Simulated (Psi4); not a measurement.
**GaCl (SMILES [Cl][Ga]) at B3LYP/aug-cc-pVDZ (sweep point 1)**

Aim: the vertical ionisation energy of GaCl at B3LYP/aug-cc-pVDZ (sweep point 1), from 2 runs. 

The calculation is run with Psi4 1.11.

**What is known from experiment.**

Q: How long is the bond?
A: Electronic spectroscopy of the gaseous diatomic gives an equilibrium length r_e of 2.2017 Å for ⁶⁹Ga³⁵Cl in its ¹Σ ground state, as compiled in a reference work [1].

Q: What is the vibrational frequency?
A: The compiled harmonic wavenumber ω_e is 365.3 cm⁻¹ for the same isotopologue and state, also from electronic spectroscopy [1]. It is the harmonic constant, not the observed fundamental.

Q: How strong is the bond?
A: The compiled dissociation energy D₀ of ⁶⁹Ga³⁵Cl is 475 kJ/mol [1]. An older compilation gives 4.9 eV [2], which is the same within rounding. A well depth calculated without spin-orbit coupling should lie above D₀ by roughly 12 kJ/mol, about 2 from zero-point energy and 10 from the spin-orbit lowering of the separated atoms.

Q: Where does the molecule absorb in the ultraviolet?
A: Molecular absorption spectrometry of the gas uses a band at 248.2 nm [2].

Q: What are the nuclear quadrupole couplings?
A: For gallium, a compiled microwave value of e²Qq is −84.7 MHz [3]; a second compilation lists the same magnitude, without the sign, for ⁶⁹Ga [4]. It is an old value and outdated: later work gives a larger magnitude, roughly 92 MHz. For chlorine, the compiled microwave value is −20 MHz [3], also old and doubtful, since later work gives a smaller magnitude.

Sources

[1] a printed reference work, on Group 13 diatomic hydrides and halides
[2] a printed reference work, on molecular absorption spectrometry of diatomic metal halides
[3] a printed reference work, on nuclear quadrupole coupling in group III compounds
[4] a printed reference work, on nuclear quadrupole resonance data for metal compounds

This is context; the session makes no direct comparison.

### 1 The molecule

GaCl has 2 atoms, charge 0, and is taken as a singlet. As SMILES, `[Cl][Ga]`. The shape comes from GFN2-xTB, which is rough for such elements, and wasn't checked as a minimum.

Bond lengths: Cl1–Ga2 2.169 Å.

### 2 A single-point energy at B3LYP/aug-cc-pVDZ (sweep point 1)

Input file input.in:

```
memory 1600 mb

molecule system {
  0 1
  Cl     0.00000000     0.00000000     0.00000000
  Ga     0.00000000     0.00000000     4.09806007
  units bohr
  symmetry c1
}

set basis aug-cc-pVDZ
set puream true
set scf_type pk
set dft_radial_points 99
set dft_spherical_points 590

energy('b3lyp')
print_variables()
```

Launch:

```console
$ psi4 -i input.in -o input.out -n 1
```

input.out:

```text
[...]
  Running in c1 symmetry.
[...]
  Nuclear repulsion =  128.597431711146214
[...]
  Multiplicity = 1
[...]
  Nalpha       = 24
  Nbeta        = 24
[...]
    Number of basis functions: 63
[...]
   @RKS iter   1: -2384.54844778770030   -3.38635e+00   1.57138e-02 ADIIS/DIIS
[...]
   @RKS iter   8: -2385.16299528375112   -3.22466e-08   3.00543e-07 DIIS
[...]
    Orbital Energies [Eh]
    ---------------------
    Doubly Occupied:
       1A   -372.625443     2A   -101.519334     3A    -45.985139
       4A    -40.738538     5A    -40.738538     6A    -40.736914
       7A     -9.438852     8A     -7.196435     9A     -7.193933
      10A     -7.193933    11A     -5.538182    12A     -3.820546
      13A     -3.820546    14A     -3.815833    15A     -0.873713
      16A     -0.867430    17A     -0.867429    18A     -0.864042
      19A     -0.864042    20A     -0.789551    21A     -0.422354
      22A     -0.321281    23A     -0.321281    24A     -0.269918
[...]
  @RKS Final Energy: -2385.16299528375112
   => Energetics <=
    Nuclear Repulsion Energy =            128.5974317111462142
    One-Electron Energy =               -3575.2547070163964236
    Two-Electron Energy =                1144.6400027854895143
    DFT Exchange-Correlation Energy =     -83.1457227639904062
    Empirical Dispersion Energy =           0.0000000000000000
    VV10 Nonlocal Energy =                  0.0000000000000000
    Total Energy =                      -2385.1629952837511155
[...]
 Multipole Moments:
 ------------------------------------------------------------------------------------
     Multipole            Electronic (a.u.)      Nuclear  (a.u.)        Total (a.u.)
 ------------------------------------------------------------------------------------
 L = 1.  Multiply by 2.5417464519 to convert [e a0] to [Debye]
 Dipole X            :         -0.0000000            0.0000000           -0.0000000
 Dipole Y            :         -0.0000000            0.0000000           -0.0000000
 Dipole Z            :          4.3077558           -3.4592921            0.8484638
 Magnitude           :                                                    0.8484638
[...]
```

Wall time 11 s (1 thread of Intel Xeon Platinum 8375C at 2.90GHz (Ice Lake), shared host); peak memory 0.65 GiB.

### 3 The doublet cation at the same level

Input file input.inp:

```
memory 1.6 GB

molecule {
  1 2
  Cl     0.00000000     0.00000000     0.00000000
  Ga     0.00000000     0.00000000     4.09806007
  units bohr
  symmetry c1
}

set {
  basis                aug-cc-pVDZ
  reference            uks
  puream               true
  scf_type             pk
  dft_radial_points    99
  dft_spherical_points 590
  maxiter              150
}

E, wfn = energy('b3lyp', return_wfn=True)
```

Launch:

```console
$ psi4 -n 1 input.inp input.out
```

input.out:

```text
[...]
  Running in c1 symmetry.
[...]
  Nuclear repulsion =  128.597431711146214
[...]
  Multiplicity = 2
[...]
  Nalpha       = 24
  Nbeta        = 23
[...]
    Number of basis functions: 63
[...]
   @UKS iter   1: -2384.04255848630009   -2.88046e+00   1.69054e-02 ADIIS/DIIS
[...]
   @UKS iter  10: -2384.79746394839003   -2.11016e-08   3.22562e-07 DIIS
[...]
   @S^2 Observed:                7.546681274E-01
[...]
    Orbital Energies [Eh]
    ---------------------
    Alpha Occupied:
       1A   -372.940107     2A   -101.802868     3A    -46.296826
       4A    -41.050323     5A    -41.050323     6A    -41.049218
       7A     -9.718500     8A     -7.484598     9A     -7.470792
      10A     -7.470792    11A     -5.851417    12A     -4.133201
      13A     -4.133201    14A     -4.130151    15A     -1.184624
      16A     -1.178798    17A     -1.178798    18A     -1.176911
      19A     -1.176911    20A     -1.063036    21A     -0.699792
      22A     -0.571356    23A     -0.571356    24A     -0.559266
    Alpha Virtual:
      25A     -0.315379    26A     -0.315379    27A     -0.216976
[...]
  @UKS Final Energy: -2384.79746394839003
   => Energetics <=
    Nuclear Repulsion Energy =            128.5974317111462142
    One-Electron Energy =               -3561.1293945195156994
    Two-Electron Energy =                1130.6460717540805945
    DFT Exchange-Correlation Energy =     -82.9115728941012833
    Empirical Dispersion Energy =           0.0000000000000000
    VV10 Nonlocal Energy =                  0.0000000000000000
    Total Energy =                      -2384.7974639483900319
[...]
 Multipole Moments:
 ------------------------------------------------------------------------------------
     Multipole            Electronic (a.u.)      Nuclear  (a.u.)        Total (a.u.)
 ------------------------------------------------------------------------------------
 L = 1.  Multiply by 2.5417464519 to convert [e a0] to [Debye]
 Dipole X            :         -0.0000000            0.0000000           -0.0000000
 Dipole Y            :         -0.0000000            0.0000000           -0.0000000
 Dipole Z            :          4.6430830           -3.4592921            1.1837909
 Magnitude           :                                                    1.1837909
[...]
```

It took 14 s on 1 thread of Intel Xeon Platinum 8375C at 2.90GHz (Ice Lake), shared host; peak memory 0.65 GiB.

### 4 Results

Level: B3LYP/aug-cc-pVDZ (sweep point 1).

```
                                          quantity           value
                        singlet GaCl: total energy  -2385.16300 Eh
                       singlet GaCl: dipole moment          2.16 D
                         singlet GaCl: HOMO energy        -7.34 eV
                         singlet GaCl: LUMO energy        -1.91 eV
                       singlet GaCl: HOMO–LUMO gap         5.44 eV
                      doublet cation: total energy  -2384.79746 Eh
doublet cation: HOMO energy (highest over α and β)       -15.22 eV
 doublet cation: LUMO energy (lowest over α and β)       -12.60 eV
                              doublet cation: ⟨S²⟩           0.755
vertical ionisation energy (to the doublet cation)        9.947 eV
```

What this shows: The vertical ionisation energy comes to 9.95 eV (229 kcal/mol). The negative HOMO energy of the first species, 7.34 eV, lies 2.60 eV below that difference.
